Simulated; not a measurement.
# PF3 (phosphorus trifluoride) at 6 levels

Wanted: a comparison of 6 runs (HF/STO-3G, B3LYP/6-31G*, B2PLYP/6-311+G**, BHLYP/6-311+G**, PBE0/6-311+G**, wB97X/6-311+G**) of PF3 (phosphorus trifluoride). 

The results are computed with an electronic-structure code.

38 further runs of the same task are left out: 6 that didn't finish, 32 set aside as unsound or not needed.

**What is known from experiment.**

These values describe the free PF₃ molecule in the gas phase, a pyramidal symmetric top, and all come from reference works. The rotational constant for the axes perpendicular to the symmetry axis (A = B) is 7819.9 MHz, compiled from rotational spectroscopy [5]. Another compilation gives 0.260847 cm⁻¹ [4], which on conversion agrees to about 0.1 MHz.

All four fundamentals appear in two compilations each. The symmetric stretch ν₁ (A₁) is put at 893.2 cm⁻¹ [2] and 892 cm⁻¹ [3], and the symmetric bend ν₂ (A₁) at 486.5 cm⁻¹ [2] and 487 cm⁻¹ [3]. The degenerate stretch ν₃ (E) is put at 858.4 cm⁻¹ [2] and 860 cm⁻¹ [1], and the degenerate bend ν₄ (E) at 345.6 cm⁻¹ [2] and 344 cm⁻¹ [1]. Within each pair the difference is below 2 cm⁻¹. Because these are observed fundamentals, harmonic wavenumbers calculated for the static molecule should lie higher, by roughly 10 cm⁻¹ for the stretches.

The dipole moment is given as 1.03 D [9] and 1.0 D [7]. For the geometry, one work gives a P–F length of 157 pm and an F–P–F angle of 97.7° [6]. Another gives a length of 1.56 Å, from gas electron diffraction or microwave work [8].

The first ionisation energy is 12.30 eV [13]. This matches the vertical energy usually reported for PF₃; the adiabatic energy is lower. The electron affinity is given as −1 eV [13], the negative sign meaning that the anion lies above the neutral molecule and a free electron.

The enthalpy of formation is less settled. The standard value for the gas is given as −958.4 kJ/mol [10], whereas other compilations have about −919 kJ/mol. A value of −944.8 kJ/mol, derived from the reaction of CaF₂ with PCl₃ [12], is 13.6 kJ/mol less negative than the first. An older value for the ideal gas, formed from the elements at 0 K, is −224.0 ± 0.9 kcal/mol [11]. Any comparison must use the same reference form of phosphorus, since red phosphorus lies below white by roughly 18 kJ/mol per mole of atoms.

Three geometric values are doubtful. A P–F length of 1.54 Å [7] is an old value and is short against the usual 1.57 Å. The accompanying F–P–F angle of 104° [7] is also old and is clearly too wide, the usual angle being about 97.8°. An angle of 96.9°, from gas electron diffraction or microwave work [8], is much closer but still slightly low, and later gas-phase work favours the larger angle.

Sources

[1] a printed reference work, on vibrational frequencies and rotational constants of small molecules
[2] a printed reference work, on vibrational frequencies of pyramidal inorganic molecules and ions
[3] a printed reference work, on rotational constants, vibrational frequencies and rotation barriers of molecules
[4] a printed reference work, on rotational constants and geometries of four-atomic molecules
[5] a printed reference work, on rotational energy levels of symmetric rotor molecules
[6] a printed reference work, on bonding and geometry of period 3 fluorides
[7] a printed reference work, on dipole moments and bond data of small molecules
[8] a printed reference work, on shapes of AB3 molecules and bond angles
[9] a printed reference work, on dielectric and dipole properties of inorganic substances
[10] a printed reference work, on standard thermodynamic properties of inorganic substances
[11] a printed reference work, on enthalpies of formation of small gas molecules
[12] a printed reference work, on thermochemistry and electrode potentials of phosphorus compounds
[13] a printed reference work, on absolute electronegativity and hardness of atoms and ligands

This is context; the session makes no direct comparison.

**1. The structure to begin with**

PF3 has 4 atoms, charge 0, and is taken as a singlet. SMILES: `FP(F)F`. The P2–F4 distance was set to 2.357 Å, away from the relaxed value. At this shape a bond of the SMILES string is far longer than usual.

Bond lengths: F1–P2 1.572 Å, P2–F3 1.572 Å. Angles: F1–P2–F3 97.6°. A long bond or contact: P2–F4 2.357 Å.

**2. A single-point energy at HF/STO-3G (run 1)**

Contents of job.yaml:

```yaml
crystal:
  periodic: [false, false, false]
  atoms:
    - {symbol: F, position_ang: [0.423128, -1.028519, 1.435680]}
    - {symbol: P, position_ang: [-0.708772, -0.050719, 0.953480]}
    - {symbol: F, position_ang: [-1.473172, -1.061819, 0.024280]}
    - {symbol: F, position_ang: [0.525000, 1.045200, -0.730000]}
basis:
  gaussian: {orbitals: STO-3G}
hamiltonian: {xc: hf}
accuracy: high
output: {orbitals: {seedname: orbitals}}
```

Started as:

```console
dft run job.yaml --threads 1 --pin off --max-ram 3480MiB --events-out events.jsonl --progress --plain --runs-dir runs
```

The log of the run:

```text
Warning: RAYON_NUM_THREADS=1 ignored (pool sized by the plan → 1); use --threads N
Functional definition: HF
  name "HF"
  exchange = exact_x
  correlation = 0
441 factors; integrals over basis functions are off by at most 2.4e-8 eV
mean field evaluation 1: about -17158.6731 eV, gradient 2.8e1 eV
mean field evaluation 2: about -17158.7601 eV, gradient 2.8e1 eV
mean field evaluation 4: about -17166.3180 eV, gradient 3.4e0 eV
mean field evaluation 8: about -17166.4126 eV, gradient 8.9e-5 eV
mean field evaluation 16: about -17157.1612 eV, gradient 1.1e1 eV
mean field -17166.39986838 eV, -630.8535593594 hartree, gradient 2.8e-8 eV, S^2 0.000000; 0 other end points of the search recorded, 0 dependent functions left out
reference -17166.39986838 eV, -630.8535593594 hartree; 21, 21 occupied and 3, 3 virtual orbitals, 441 factors
Total energy: -17166.39986838 eV, -630.8535593594 hartree
```

Run time: 0.16 s. Hardware: 1 thread of Arm Neoverse V1, shared host.

**3. The energy at B3LYP/6-31G(d) (spherical functions) (run 2)**

Changes to job.yaml since step 2:

```diff
@@ -8,5 +8,7 @@
 basis:
-  gaussian: {orbitals: STO-3G}
-hamiltonian: {xc: hf}
+  gaussian:
+    orbitals: 6-31G_st_-spherical.json
 accuracy: high
+hamiltonian:
+  xc: {name: B3LYP}
 output: {orbitals: {seedname: orbitals}}
```

The basis set 6-31G* is read from a file made from the Basis Set Exchange's data (not shown).

Started as:

```console
dft run job.yaml --threads 1 --pin off --max-ram 3480MiB --events-out events.jsonl --progress --plain --runs-dir runs
```

The log of the run:

```text
Warning: RAYON_NUM_THREADS=1 ignored (pool sized by the plan → 1); use --threads N
Functional definition: B3LYP
  name "B3LYP"
  parameter a0 = 0.2
  parameter ax = 0.72
  parameter ac = 0.81
  exchange = (1 - a0 - ax)*slater_x + ax*b88_x + a0*exact_x
  correlation = (1 - ac)*vwn_rpa_c + ac*lyp_c
1187 factors; integrals over basis functions are off by at most 3.3e-9 eV
mean field evaluation 1: about -17431.5115 eV, gradient 5.8e1 eV
mean field evaluation 2: about -17163.9086 eV, gradient 2.5e2 eV
mean field evaluation 4: about -17437.5916 eV, gradient 1.9e1 eV
mean field evaluation 8: about -17438.1094 eV, gradient 3.6e-1 eV
mean field evaluation 16: about -17438.2159 eV, gradient 2.3e-4 eV
mean field -17438.21591961 eV, -640.8426149982 hartree, gradient 4.5e-8 eV, S^2 0.000000; 0 other end points of the search recorded, 0 dependent functions left out
reference -17438.21594651 eV, -640.8426159868 hartree; 21, 21 occupied and 39, 39 virtual orbitals, 1187 factors
Total energy: -17438.21594651 eV, -640.8426159868 hartree
```

Wall time 3.3 s (1 thread of Arm Neoverse V1, shared host); peak memory 0.16 GiB.

Runs 3 to 5 aren't shown in full; the table further down has their settings and results.

**4. The energy at wB97X/6-311+G(d,p) (run 6)**

Contents of molecule.yaml:

```yaml
basis:
  gaussian: {orbitals: 6-311+G_st__st_-spherical.json}
crystal:
  periodic: [false, false, false]
  atoms:
    - {symbol: F, position_ang: [0.423128, -1.028519, 1.435680]}
    - {symbol: P, position_ang: [-0.708772, -0.050719, 0.953480]}
    - {symbol: F, position_ang: [-1.473172, -1.061819, 0.024280]}
    - {symbol: F, position_ang: [0.525000, 1.045200, -0.730000]}
accuracy: high
hamiltonian: {xc: {name: wB97X}}
output: {orbitals: {seedname: orbitals}}
```

The basis set 6-311+G** is read from a file made from the Basis Set Exchange's data (not shown).

Started as:

```console
dft run molecule.yaml --threads 1 --pin off --max-ram 3480MiB --events-out events.jsonl --progress --plain --runs-dir runs
```

The log of the run, shortened:

```text
Warning: RAYON_NUM_THREADS=1 ignored (pool sized by the plan → 1); use --threads N
Functional definition: wB97X
  name "wB97X"
[...]
      + exact_x_lr(omega)
[...]
      + integral(e_c_pw_opposite_spin*poly(b97_u_opposite, 1, cos1, cos2, cos3, cos4))
1698 factors; integrals over basis functions are off by at most 1.6e-8 eV
335 factors; integrals over basis functions are off by at most 1.6e-9 eV
[...]
mean field -17439.65314874 eV, -640.8954321947 hartree, gradient 8.4e-8 eV, S^2 0.000000; 0 other end points of the search recorded, 0 dependent functions left out
reference -17439.65314356 eV, -640.8954320043 hartree; 21, 21 occupied and 75, 75 virtual orbitals, 1698 factors
Total energy: -17439.65314356 eV, -640.8954320043 hartree
```

Wall time 19 s (1 thread of Arm Neoverse V1, shared host); peak memory 0.43 GiB.

**5. The series**

| run | level | frozen core orbitals | energy (Eh) | HOMO energy (eV) | LUMO energy (eV) | HOMO–LUMO gap (eV) | wall time |
| --- | --- | --- | --- | --- | --- | --- | --- |
| 1 | HF/STO-3G | – | -630.853559 | -6.43 | 4.50 | 10.93 | 0.16 s |
| 2 | B3LYP/6-31G* (spherical functions) | – | -640.842616 | -8.04 | -3.38 | 4.66 | 3.3 s |
| 3 | B2PLYP/6-311+G** | 8 | -640.651280 | -10.93 | -2.96 | 7.97 | 9.6 s |
| 4 | BHLYP/6-311+G** | – | -640.845639 | -11.00 | -3.29 | 7.71 | 6.3 s |
| 5 | PBE0/6-311+G** | – | -640.553881 | -9.44 | -4.15 | 5.30 | 5.4 s |
| 6 | wB97X/6-311+G** | – | -640.895432 | -11.85 | -2.01 | 9.84 | 19 s |

**6. Summary of results**

| quantity | value |
| --- | --- |
| run 6: total energy | -640.89543 Eh |
| run 6: HOMO energy | -11.85 eV |
| run 6: LUMO energy | -2.01 eV |
| run 6: HOMO–LUMO gap | 9.84 eV |

The HOMO–LUMO gap runs from 4.66 eV (B3LYP/6-31G*) to 10.93 eV (HF/STO-3G). The two ends differ in method and basis. Totals of different functionals can't be ranked against each other. In run 3 the log says that unrestricted orbitals would lower the reference, so the values rest on an unstable closed-shell determinant (other closed-shell runs at this shape may share the fault). In run 1 the basis is minimal, so the values are rough. All runs together took 44 s, the longest 19 s.
